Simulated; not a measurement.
# Pt (fcc): from the first guess to the electronic structure

What volume does Pt (fcc) take, and is it a metal or an insulator at this level? The pressure is brought towards zero step by step, and the electronic structure follows.

Computed with an electronic-structure code (DFT LDA, scalar-relativistic, plane waves, PAW, unless a step's input says otherwise).

**1. The starting structure**

It takes space group Fm-3m (No. 225, cubic). Conventional cell: a = 3.920 Å, b = 3.920 Å, c = 3.920 Å, α = 90.00°, β = 90.00°, γ = 90.00°. Around Pt (site symmetry m-3m) lie 12 Pt at 2.77 Å.

Structure file:

```
CELL_PARAMETERS angstrom
0.00000 1.96000 1.96000
1.96000 0.00000 1.96000
1.96000 1.96000 0.00000
ATOMIC_POSITIONS crystal
Pt 0.00000 0.00000 0.00000
```

**2. The first run**

Contents of input.yaml:

```yaml
crystal:
  lattice:
    - [0.0, 1.96, 1.96]
    - [1.96, 0.0, 1.96]
    - [1.96, 1.96, 0.0]
  atoms:
    - { symbol: Pt, position: [0.0, 0.0, 0.0] }
basis:
  ecutwfc: 420
  ecutrho_ratio: 4
kpoints:
  mp_grid: { grid: [18, 18, 18] }
hamiltonian:
  xc: lda
scf:
  occupations: { method: gaussian, width: 0.05 }
output:
  forces: true
  stress: true
  eigenvalues: true
```

After this run come: A step to a new volume; A step to a new volume; The electronic structure.

Before running it: what results should come out? Wanted: space group; conventional cell; volume; pressure; gap; states at the Fermi level.

**Answer**, as computed:

| quantity | value |
| --- | --- |
| space group | Fm-3m (No. 225) |
| conventional cell | a = 3.894 Å, b = 3.894 Å, c = 3.894 Å, α = 90.00°, β = 90.00°, γ = 90.00° |
| volume | 14.757 Å³/atom |
| pressure | -0.05 GPa |
| gap | none (metal) |
| states at the Fermi level | about 1.4 (mean within 0.5 eV; 2 at the level itself) per eV per cell |

**Reading.** From the first run shown, the volume went from 15.06 to 14.76 Å³/atom (-2.0 %) in 3 runs, where the pressure is zero within 0.05 GPa. Bands cross the Fermi level, so it is a metal at this level. Measured lattice constant a of Pt: 3.9239 Å (300 K; a printed reference work, textbook). This calculation gives 3.894 Å (-0.8 %). The calculation is for 0 K without zero-point motion. Spin–orbit coupling is left out, though the cell holds Pt; in elements this heavy it can shift levels and gaps by tenths of an eV.

**Sources of the measured values.**

A printed reference work, textbook reports, for a bulk crystal of Pt at 300 K: lattice constant a 3.9239 Å.

Cost: 4 timed runs behind this (LDA single point) took 0.77 to 3.4 s of wall time each, on 4 threads (processor not recorded). The program was a development build.
